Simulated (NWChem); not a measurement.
# C2H6S (dimethyl sulfide): levels of theory compared

We compute a comparison of 6 runs (HF/STO-3G, HF/3-21G, B3LYP/STO-3G, B3LYP/6-31G*, TPSSh/6-31G**, MP2/cc-pVDZ) of C2H6S (dimethyl sulfide). 

The results are computed with NWChem 7.3.0.

1 further run of the same task is left out (set aside as unsound or not needed).

**What is known from experiment.**

Ionisation of the gas-phase molecule gives a first ionisation potential of 8.685 ± 0.005 eV in one reference work [1] and 8.70 eV in another [2]. For electron attachment, a compiled electron affinity of −3.30 eV [2] places the anion above the neutral molecule.

Dipole measurements are represented by two compiled moments, 1.554 D [3] and 1.50 D [4]. The lower one is an older value, and later measurements support the higher.

Structural work gives a C–S–C angle of 99.0° [6], as quoted in a reference work on molecular geometry.

Proton NMR places the methyl resonance at 2.1 ppm [7], also a compiled value. Tabled shifts of this kind are normally measured in solution, so it should be compared with a calculation for the isolated molecule only with care.

Thermochemistry gives a standard enthalpy of formation of −37.24 kJ/mol for the gas [5]. To compare it with a static calculation by way of the atomisation energy, the molecule's zero-point energy has to be included; this lowers the atomisation energy by roughly 2 eV.

Gas-phase protonation at sulfur gives a proton affinity of 839.7 kJ/mol, compiled from work of 1980 [8]. This rests on an old scale, and the modern evaluated value is about 9 kJ/mol lower. Zero-point motion of the added proton also puts the proton affinity below the static protonation energy, by roughly 25 kJ/mol.

All these values are taken from reference works.

Sources

[1] a printed reference work, on ionization potentials of molecular species
[2] a printed reference work, on absolute electronegativity and hardness of atoms and ligands
[3] a printed reference work, on physical properties of adsorbate gases and vapors
[4] a printed reference work, on electric dipole moments of carbon-containing molecules
[5] a printed reference work, on thermodynamic data of sulfur compounds
[6] a printed reference work, on molecular geometry and bond angles from electron pair domains
[7] a printed reference work, on proton NMR shifts, units and azeotrope tables
[8] a printed reference work, on basicity and complexation of saturated heterocycles

This is context; the session makes no direct comparison.

**1. The molecule**

The species is C2H6S (9 atoms), meant as a singlet with charge 0. As SMILES, `CSC`. Geometry: relaxed at PBE0-D4/def2-TZVP.

Bond lengths: C1–S2 1.795 Å, S2–C3 1.795 Å, C1–H4 1.092 Å, C1–H5 1.090 Å, C1–H6 1.092 Å, C3–H7 1.092 Å, C3–H8 1.090 Å, C3–H9 1.092 Å. Some angles: C1–S2–C3 99.4°, S2–C1–H4 111.2°, S2–C1–H5 107.2°, S2–C1–H6 111.2°, S2–C3–H7 111.2°, S2–C3–H8 107.2°, S2–C3–H9 111.2°, H4–C1–H5 108.7°, H4–C1–H6 109.7°, H5–C1–H6 108.7°.

**2. Energy and forces at HF/STO-3G (run 1)**

Input file run.py:

```python
from ase import Atoms
from ase.calculators.nwchem import NWChem

system = Atoms(['C', 'S', 'C', 'H', 'H', 'H', 'H', 'H', 'H'], positions=[
    [-0.474900, 1.046900, -0.732500],
    [0.826500, -0.185400, -0.836000],
    [0.522600, -1.063400, 0.700100],
    [-1.461300, 0.579200, -0.706700],
    [-0.404700, 1.666000, -1.627400],
    [-0.347400, 1.684100, 0.145100],
    [-0.474300, -1.508800, 0.710500],
    [1.262800, -1.861300, 0.767400],
    [0.639300, -0.403800, 1.562500],
])

calc = NWChem(
    label='c2h6s',
    theory='scf',
    memory='2200 mb',
    basis='STO-3G',
    basispar='spherical bse',
    scf={'nopen': '0', 'rhf': None, 'thresh': '1e-08', 'maxiter': '80', 'print': 'low'},
)
system.calc = calc

forces = system.get_forces()
print(f"energy = {system.get_potential_energy():.6f} eV")
print("forces (eV/A):")
for s, f in zip(system.symbols, forces):
    print(f"{s:2s} {f[0]:10.5f} {f[1]:10.5f} {f[2]:10.5f}")
```

On the command line:

```console
$ export ASE_NWCHEM_COMMAND="nwchem PREFIX.nwi > PREFIX.nwo"
$ python run.py
```

Log:

```text
energy = -12829.683120 eV
forces (eV/A):
C     0.11148   -0.08629   -0.03224
S     0.19648   -0.04278   -0.20065
C     0.04767    0.05214   -0.12645
H     0.14239    0.27686    0.06428
H    -0.14825   -0.04962    0.25850
H    -0.22055   -0.08402   -0.21448
H     0.23356    0.07934    0.19823
H    -0.23531    0.13473    0.13318
H    -0.12753   -0.28035   -0.08032
```

The calculator wrote c2h6s.nwi:

```
title "c2h6s"

permanent_dir c2h6s

scratch_dir c2h6s

start c2h6s

geometry units angstrom nocenter noautosym noautoz
  C  -4.7489999999999999e-01 1.0468999999999999e+00 -7.3250000000000004e-01
  S  8.2650000000000001e-01 -1.8540000000000001e-01 -8.3599999999999997e-01
  C  5.2259999999999995e-01 -1.0633999999999999e+00 7.0009999999999994e-01
  H  -1.4613000000000000e+00 5.7920000000000005e-01 -7.0669999999999999e-01
  H  -4.0470000000000000e-01 1.6659999999999999e+00 -1.6274000000000000e+00
  H  -3.4739999999999999e-01 1.6840999999999999e+00 1.4510000000000001e-01
  H  -4.7430000000000000e-01 -1.5087999999999999e+00 7.1050000000000002e-01
  H  1.2627999999999999e+00 -1.8613000000000000e+00 7.6739999999999997e-01
  H  6.3929999999999998e-01 -4.0379999999999999e-01 1.5625000000000000e+00
end

memory 2200 mb

basis spherical bse noprint
   * library STO-3G
end

scf
  nopen 0
  rhf
  thresh 1e-08
  maxiter 80
  print low
end

task scf gradient
```

c2h6s.nwo:

```text
Northwest Computational Chemistry Package (NWChem) 7.3.0
             --------------------------------------------------------

           Job information
           ---------------

    nwchem branch   = 7.3.0
    use scalapack   = T
    input           = c2h6s.nwi
    prefix          = c2h6s.
    data base       = c2h6s/c2h6s.db
    status          = startup
    nproc           =        1

           Memory information
           ------------------

    heap     =     72089600 doubles =      550.0 Mbytes
    stack    =     72089597 doubles =      550.0 Mbytes
    global   =    144179200 doubles =     1100.0 Mbytes (distinct from heap & stack)
    total    =    288358397 doubles =     2200.0 Mbytes
    verify   = yes
    hardfail = no

[... 37 lines left out ...]
            Nuclear Dipole moment (a.u.)
[... 72 lines left out ...]
       Final RHF  results
       ------------------

         Total SCF energy =   -471.482162226428
      One-electron energy =   -873.552026725693
      Two-electron energy =    290.672790532911
 Nuclear repulsion energy =    111.397073966355

        Time for solution =      0.7s

                              NWChem Gradients Module
                              -----------------------

                         RHF ENERGY GRADIENTS

    atom               coordinates                        gradient
                 x          y          z           x          y          z
   1 C      -0.897431   1.978354  -1.384224   -0.002168   0.001678   0.000627
   2 S       1.561859  -0.350355  -1.579811   -0.003821   0.000832   0.003902
   3 C       0.987571  -2.009535   1.322997   -0.000927  -0.001014   0.002459
[... 5 lines of this table left out ...]
   9 H       1.208102  -0.763071   2.952697    0.002480   0.005452   0.001562

 Task  times  cpu:        0.9s     wall:        0.9s
 Total times  cpu:        0.9s     wall:        0.9s
```

Wall time 1.9 s (1 thread of Intel Xeon Platinum 8488C (Sapphire Rapids), shared host); peak memory 0.099 GiB.

**3. Energy and forces at HF/3-21G (run 2)**

Input file job.nw:

```
start job
title "C2H6S"
memory stack 880 mb heap 220 mb global 1100 mb
charge 0

geometry units angstroms noautosym nocenter noautoz
C       -0.474900       1.046900      -0.732500
S        0.826500      -0.185400      -0.836000
C        0.522600      -1.063400       0.700100
H       -1.461300       0.579200      -0.706700
H       -0.404700       1.666000      -1.627400
H       -0.347400       1.684100       0.145100
H       -0.474300      -1.508800       0.710500
H        1.262800      -1.861300       0.767400
H        0.639300      -0.403800       1.562500
end

basis spherical bse
* library 3-21G
end

scf
thresh 1e-08
maxiter 80
noprint "final vectors analysis"
end

task scf gradient
```

On the command line:

```console
$ nwchem job.nw > job.out
```

Log:

```text
[...]
  functions       =    43
[...]
  wavefunction    = RHF
[...]
         Total SCF energy =   -474.342499347541
      One-electron energy =   -873.922397953104
      Two-electron energy =    288.182824639209
 Nuclear repulsion energy =    111.397073966355
        Time for solution =      0.9s
[...]
                         RHF ENERGY GRADIENTS
    atom               coordinates                        gradient
                 x          y          z           x          y          z
   1 C      -0.897431   1.978354  -1.384224    0.029270  -0.029950   0.000549
   2 S       1.561859  -0.350355  -1.579811   -0.028587   0.006300   0.029196
   3 C       0.987571  -2.009535   1.322997    0.004458   0.022494  -0.035050
   4 H      -2.761457   1.094529  -1.335469   -0.007060  -0.003198  -0.000119
   5 H      -0.764772   3.148283  -3.075340    0.001423   0.003381  -0.006251
   6 H      -0.656491   3.182488   0.274199    0.000976   0.004788   0.006044
   7 H      -0.896297  -2.851219   1.342650   -0.006906  -0.003454   0.000056
   8 H       2.386346  -3.517347   1.450176    0.005324  -0.004876  -0.000641
   9 H       1.208102  -0.763071   2.952697    0.001101   0.004514   0.006216
[...]
```

Wall time 1.7 s (1 thread of Intel Xeon Platinum 8488C (Sapphire Rapids), shared host); peak memory 0.1 GiB.

Runs 3 to 5 aren't shown in full; the table further down has their settings and results.

**4. Energy and forces at MP2/cc-pVDZ (run 6)**

Input file geom.nw:

```
start geom
title "C2H6S mp2"
memory 2200 mb
charge 0
geometry units au noautosym nocenter noautoz
  C   -0.89743094   1.97835428  -1.38422439
  S    1.56185864  -0.35035522  -1.57981104
  C    0.98757087  -2.00953476   1.32299726
  H   -2.76145679   1.09452937  -1.33546945
  H   -0.76477216   3.14828372  -3.07534030
  H   -0.65649086   3.18248777   0.27419926
  H   -0.89629710  -2.85121878   1.34265041
  H    2.38634615  -3.51734724   1.45017583
  H    1.20810191  -0.76307141   2.95269707
end
basis "ao basis" spherical bse
  * library cc-pVDZ
end
scf
  thresh 1e-08
  maxiter 80
  print low
end
mp2
  freeze core 7
  tight
end
task mp2 gradient
```

On the command line:

```console
$ nwchem geom.nw > geom.out
```

Log:

```text
[...]
  functions       =    76
[...]
  wavefunction    = RHF
[...]
         Total SCF energy =   -476.758321596187
      One-electron energy =   -876.986358371267
      Two-electron energy =    288.830970847768
 Nuclear repulsion energy =    111.397065927313
        Time for solution =     17.5s
[...]
          Total MP2 energy          -477.187911395249
[...]
                         mp2 ENERGY GRADIENTS
    atom               coordinates                        gradient
                 x          y          z           x          y          z
   1 C      -0.897431   1.978354  -1.384224    0.000096   0.000822  -0.001218
   2 S       1.561859  -0.350355  -1.579811   -0.008735   0.001919   0.008920
   3 C       0.987571  -2.009535   1.322997    0.000969  -0.001075   0.000074
   4 H      -2.761457   1.094529  -1.335469    0.006921   0.002774  -0.000362
   5 H      -0.764772   3.148284  -3.075340   -0.000237  -0.004360   0.005962
   6 H      -0.656491   3.182488   0.274199   -0.000395  -0.004469  -0.005938
   7 H      -0.896297  -2.851219   1.342650    0.006809   0.003083  -0.000567
   8 H       2.386346  -3.517347   1.450176   -0.004894   0.005486  -0.000722
   9 H       1.208102  -0.763071   2.952697   -0.000534  -0.004180  -0.006149
[...]
```

Wall time 47 s (1 thread of Intel Xeon Platinum 8488C (Sapphire Rapids), shared host); peak memory 0.19 GiB.

**5. All runs side by side**

```
run                                level  iteration cap  module  energy (Eh)  largest force (eV/Å)  wall time
  1                            HF/STO-3G             80     scf  -471.482162                 0.319      1.9 s
  2                             HF/3-21G             80     scf  -474.342499                 2.154      1.7 s
  3                         B3LYP/STO-3G            100     dft  -472.663610                 1.493      8.7 s
  4   B3LYP/6-31G* (spherical functions)            100     dft  -478.008788                 0.794       23 s
  5  TPSSh/6-31G** (spherical functions)            100     dft  -478.025191                 0.683       40 s
  6                          MP2/cc-pVDZ             80     mp2  -477.187911                 0.650       47 s
```

**6. What came out**

| quantity | value |
| --- | --- |
| run 6: total energy | -477.18791 Eh |
| run 6: dipole moment (of the density that the program reports) | 1.49 D |
| run 6: correlation energy (7 core orbitals frozen) | -429.6 mEh |
| run 6: largest force on an atom | 0.650 eV/Å |

What this shows: Over runs 2, 3, 4, 5, 6 the dipole moment (its size) runs from 0.81 D (B3LYP/STO-3G) to 1.91 D (HF/3-21G). The two ends differ in method and basis. Over runs 3, 4, 5 the HOMO–LUMO gap runs from 6.64 eV (TPSSh/6-31G**) to 9.78 eV (B3LYP/STO-3G). Totals of different functionals can't be ranked against each other. In runs 1, 3 the basis is minimal, so the values are rough. All runs together took 2 min, the longest 47 s.
